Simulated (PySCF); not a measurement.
**LiBr (SMILES [Li][Br]): levels of theory compared**

Wanted: a comparison of 6 runs (B3LYP/6-31G*, PBE0/aug-cc-pVTZ, SVWN5/aug-cc-pVTZ, r2SCAN/aug-cc-pVTZ, wB97X/aug-cc-pVTZ, SCS-MP2/aug-cc-pVTZ) of LiBr. Input form: a Python script.

Program for the calculation: PySCF 2.14.0.

2 further runs of the same task are left out: 2 set aside as unsound or not needed.

**Experimental background.**

**Q: How long is the bond?**
A: The equilibrium Li–Br distance in the gas-phase molecule is $2.17$ Å, a compiled value [4]. The rotational constant of the $X\,^1\Sigma^+$ ground state, compiled from molecular spectroscopy, is $B_e = 0.5554\ \mathrm{cm^{-1}}$ [6]. The two agree if the lithium is $^7\mathrm{Li}$; with $^6\mathrm{Li}$ the constant would be about 15% larger at the same distance.

**Q: What is the vibrational frequency?**
A: The compiled harmonic constant of the ground state is $\omega_e = 563.2\ \mathrm{cm^{-1}}$ [6]. Another reference work gives $563\ \mathrm{cm^{-1}}$ as the fundamental [1]. That label is doubtful, because anharmonicity puts the fundamental several $\mathrm{cm^{-1}}$ below $\omega_e$. A calculated harmonic frequency is best set beside the first value.

**Q: How strong is the bond?**
A: Reference works give a dissociation energy $D_e$ of $423\ \mathrm{kJ/mol}$, to neutral atoms rather than ions [1], a diatomic bond strength of $418\ \mathrm{kJ/mol}$ [2], and an experimental bond energy of $101\ \mathrm{kcal/mol}$ [3]. In common units these span about $5\ \mathrm{kJ/mol}$, so they suit a general comparison better than a fine test.

**Q: How large is the dipole moment?**
A: Compiled gas-phase values are $7.23$ D [4], $7.27$ D [5] and $24.26 \times 10^{-30}\ \mathrm{C\,m}$ [1]. The last equals the second after conversion, and the whole spread is below 1%.

**Q: What is known of the field gradient at bromine?**
A: The $^{79}\mathrm{Br}$ quadrupole coupling has a magnitude of $37.2\ \mathrm{MHz}$ in a compilation from 1955 [7]. This is an old value, and it does not fix the sign of the gradient.

Sources

[1] a printed reference work, on ionic bonding in gas-phase alkali halide molecules
[2] a printed reference work, on melting points, boiling points and bond dissociation energies
[3] a printed reference work, on polar covalence and bond energies of gaseous halides
[4] a printed reference work, on thermodynamic properties and molecular dipole moments tables
[5] a printed reference work, on bond lengths and dipole moments of small molecules
[6] a printed reference work, on spectroscopic constants of diatomic molecules
[7] a printed reference work, on nuclear quadrupole coupling in diatomic halides

This is context; the session makes no direct comparison.

### 1 The system as given

LiBr: 2 atoms, total charge 0, spin state singlet. As SMILES, `[Li][Br]`. The shape is that of a PBE0-D4/def2-TZVP optimisation.

Bond lengths: Li1–Br2 2.172 Å.

### 2 A single-point energy at B3LYP/6-31G(d) (spherical functions) (run 1)

Input file calc.py:

```python
from pyscf import gto, dft

system = gto.M(
    atom='Li -0.910300 0.277700 -0.476100; Br 0.939700 -0.337900 0.480100',
    verbose=3,
    max_memory=1860,
    basis='6-31g*',
    charge=0,
)

mf = dft.RKS(system)
mf.xc = 'b3lyp'
mf.conv_tol = 1e-10
mf.grids.level = 5
mf.kernel()
if not mf.converged:
    mf = mf.newton().run(mf.mo_coeff, mf.mo_occ)

e_tot = mf.e_tot
print('E(%s) = %.9f' % ('B3LYP', e_tot))
```

Command:

```bash
$ OMP_NUM_THREADS=1 python calc.py
```

The program printed:

```text
converged SCF energy = -2581.47664067601
E(B3LYP) = -2581.476640676
```

Run time: 8.1 s. Hardware: 1 thread of Intel Xeon at 2.50GHz (Skylake/Cascade Lake), shared host; peak memory 0.25 GiB.

### 3 The energy at PBE0/aug-cc-pVTZ (run 2)

Input file geometry.xyz:

```xyz
2

Li    -0.910300     0.277700    -0.476100
Br     0.939700    -0.337900     0.480100
```

Input file job.py:

```python
from pyscf import gto, dft

mol = gto.Mole()
mol.atom = 'geometry.xyz'
mol.basis = 'aug-cc-pvtz'
mol.max_memory = 1860
mol.verbose = 3
mol.build()

calc0 = dft.RKS(mol)
calc0.xc = 'pbe0'
calc0.conv_tol = 1e-10
calc0.grids.level = 5
calc0.kernel()
if not calc0.converged:
    calc0 = calc0.newton().run(calc0.mo_coeff, calc0.mo_occ)

e_tot = calc0.e_tot
print('Final energy', e_tot)
```

Command:

```bash
$ OMP_NUM_THREADS=1 python job.py
```

The program printed:

```text
converged SCF energy = -2581.48310655574
Final energy -2581.483106555744
```

Run time: 18 s. Hardware: 1 thread of Intel Xeon at 2.50GHz (Skylake/Cascade Lake), shared host; peak memory 0.51 GiB.

Runs 3 to 5 aren't shown in full; the table further down has their settings and results.

### 4 The energy at SCS-MP2/aug-cc-pVTZ (run 6)

Input file input.py:

```python
# [Li][Br]
from pyscf import gto, mp

mol = gto.Mole()
mol.atom = '''
Li    -0.910300     0.277700    -0.476100
Br     0.939700    -0.337900     0.480100
'''
mol.verbose = 4
mol.charge = 0
mol.basis = 'aug-cc-pvtz'
mol.max_memory = 1860
mol.build()

hf = mol.RHF()
hf.conv_tol = 1e-10
hf.kernel()
if not hf.converged:
    hf = hf.newton().run(hf.mo_coeff, hf.mo_occ)

pt = mp.MP2(hf, frozen=9).run()
etot = hf.e_tot + 1.2 * pt.e_corr_os + pt.e_corr_ss / 3
print('E(%s) = %.9f' % ('SCS-MP2', etot))
```

Command:

```bash
$ OMP_NUM_THREADS=1 python input.py
```

The program printed:

```text
PySCF version 2.14.0

[INPUT] num. atoms = 2
[INPUT] num. electrons = 38
[INPUT] charge = 0
[INPUT] spin (= nelec alpha-beta = 2S) = 0
[INPUT] symmetry False subgroup None
[INPUT] Mole.unit = angstrom
[INPUT] Symbol           X                Y                Z      unit          X                Y                Z       unit  Magmom
[INPUT]  1 Li    -0.910300000000   0.277700000000  -0.476100000000 AA   -1.720217691192   0.524776944792  -0.899698607905 Bohr   0.0
[INPUT]  2 Br     0.939700000000  -0.337900000000   0.480100000000 AA    1.775775639254  -0.638538457491   0.907257512404 Bohr   0.0

nuclear repulsion = 25.5866589896892
number of shells = 27
number of NR pGTOs = 186
number of NR cGTOs = 105
basis = aug-cc-pvtz
ecp = {}

******** <class 'pyscf.scf.hf.RHF'> ********
method = RHF
initial guess = minao
damping factor = 0
level_shift factor = 0
DIIS = <class 'pyscf.scf.diis.CDIIS'>
diis_start_cycle = 1
diis_space = 8
diis_damp = 0
SCF conv_tol = 1e-10
SCF conv_tol_grad = None
SCF max_cycles = 50
direct_scf = True
direct_scf_tol = 1e-13
Set gradient conv threshold to 1e-05
Initial guess from minao.
init E= -2578.79118120049
  HOMO = -0.414148012271582  LUMO = -0.0481403336836914  gap/eV = 9.95958
cycle= 1 E= -2579.98014579034  delta_E= -1.19  |g|= 0.211  |ddm|= 1.28
  HOMO = -0.312859623260073  LUMO = -0.0227057400997523  gap/eV = 7.89549
cycle= 2 E= -2579.99776500922  delta_E= -0.0176  |g|= 0.0998  |ddm|= 0.436
  HOMO = -0.350046577590355  LUMO = -0.0176769059357458  gap/eV = 9.04424
cycle= 3 E= -2579.99941448269  delta_E= -0.00165  |g|= 0.0178  |ddm|= 0.0821
  HOMO = -0.353925774858994  LUMO = -0.0167377687115344  gap/eV = 9.17535
cycle= 4 E= -2579.99950320397  delta_E= -8.87e-05  |g|= 0.00353  |ddm|= 0.0279
  HOMO = -0.353498309804686  LUMO = -0.0165862780707462  gap/eV = 9.16784
cycle= 5 E= -2579.99951999273  delta_E= -1.68e-05  |g|= 0.00112  |ddm|= 0.00932
  HOMO = -0.35328717379413  LUMO = -0.0165520901676555  gap/eV = 9.16303
cycle= 6 E= -2579.99952208522  delta_E= -2.09e-06  |g|= 0.000299  |ddm|= 0.00399
  HOMO = -0.353285145262335  LUMO = -0.0165850964423067  gap/eV = 9.16208
cycle= 7 E= -2579.99952218605  delta_E= -1.01e-07  |g|= 7.6e-05  |ddm|= 0.000872
  HOMO = -0.353276414281141  LUMO = -0.016589829513352  gap/eV = 9.16171
cycle= 8 E= -2579.99952219106  delta_E= -5.01e-09  |g|= 1.14e-05  |ddm|= 0.000186
  HOMO = -0.353277487568447  LUMO = -0.0165901948526814  gap/eV = 9.16173
cycle= 9 E= -2579.99952219118  delta_E= -1.26e-10  |g|= 2.09e-06  |ddm|= 3.17e-05
  HOMO = -0.353277655545015  LUMO = -0.0165900981532294  gap/eV = 9.16174
cycle= 10 E= -2579.99952219118  delta_E= -9.09e-13  |g|= 4.14e-07  |ddm|= 4.81e-06
  HOMO = -0.353277738841002  LUMO = -0.0165900654563114  gap/eV = 9.16174
Extra cycle  E= -2579.99952219118  delta_E= 9.09e-13  |g|= 1.76e-07  |ddm|= 1.22e-06
converged SCF energy = -2579.99952219118

******** <class 'pyscf.mp.mp2.RMP2'> ********
nocc = 10, nmo = 96
frozen orbitals 9
E(RMP2) = -2580.25678586836  E_corr = -0.257263677180424
E(SCS-RMP2) = -2580.24587601219  E_corr = -0.246353821003462
E_corr(same-spin) = -0.0719568364765925
E_corr(oppo-spin) = -0.185306840703832
E(SCS-MP2) = -2580.245876012
```

It took 9.6 s on 1 thread of Intel Xeon at 2.50GHz (Skylake/Cascade Lake), shared host; peak memory 0.28 GiB.

### 5 Overview of the runs

```tsv
run	level	integration grid	frozen core orbitals	energy (Eh)	dipole moment (D) of the reference	HOMO energy (eV)	LUMO energy (eV)	wall time
1	B3LYP/6-31G* (spherical functions)	5	–	-2581.476641	6.98	-6.48	-1.68	8.1 s
2	PBE0/aug-cc-pVTZ	5	–	-2581.483107	7.13	-6.83	-1.42	18 s
3	SVWN5/aug-cc-pVTZ	5	–	-2578.115176	6.96	-5.78	-1.79	14 s
4	r2SCAN/aug-cc-pVTZ	5	–	-2581.780859	7.17	-5.88	-1.10	24 s
5	wB97X/aug-cc-pVTZ	5	–	-2581.828350	7.32	-9.11	-0.24	66 s
6	SCS-MP2/aug-cc-pVTZ	–	9	-2580.245876	7.45	-9.61	-0.45	9.6 s
```

### 6 What came out

| quantity | value |
| --- | --- |
| run 6: total energy | -2580.24588 Eh |
| run 6: dipole moment (Hartree–Fock density) | 7.45 D |
| run 6: HOMO energy (Hartree–Fock orbitals) | -9.61 eV |
| run 6: LUMO energy (Hartree–Fock orbitals) | -0.45 eV |
| run 6: HOMO–LUMO gap (Hartree–Fock orbitals) | 9.16 eV |
| run 6: correlation energy (9 core orbitals frozen) | -246.4 mEh |

What this shows: Over runs 1, 2, 3, 4, 5 the dipole moment (its size) runs from 6.96 D (SVWN5/aug-cc-pVTZ) to 7.32 D (wB97X/aug-cc-pVTZ). Over runs 1, 2, 3, 4, 5 the HOMO–LUMO gap runs from 3.99 eV (SVWN5/aug-cc-pVTZ) to 8.87 eV (wB97X/aug-cc-pVTZ). Totals of different functionals can't be ranked against each other. All runs together took 2.3 min, the longest 66 s.
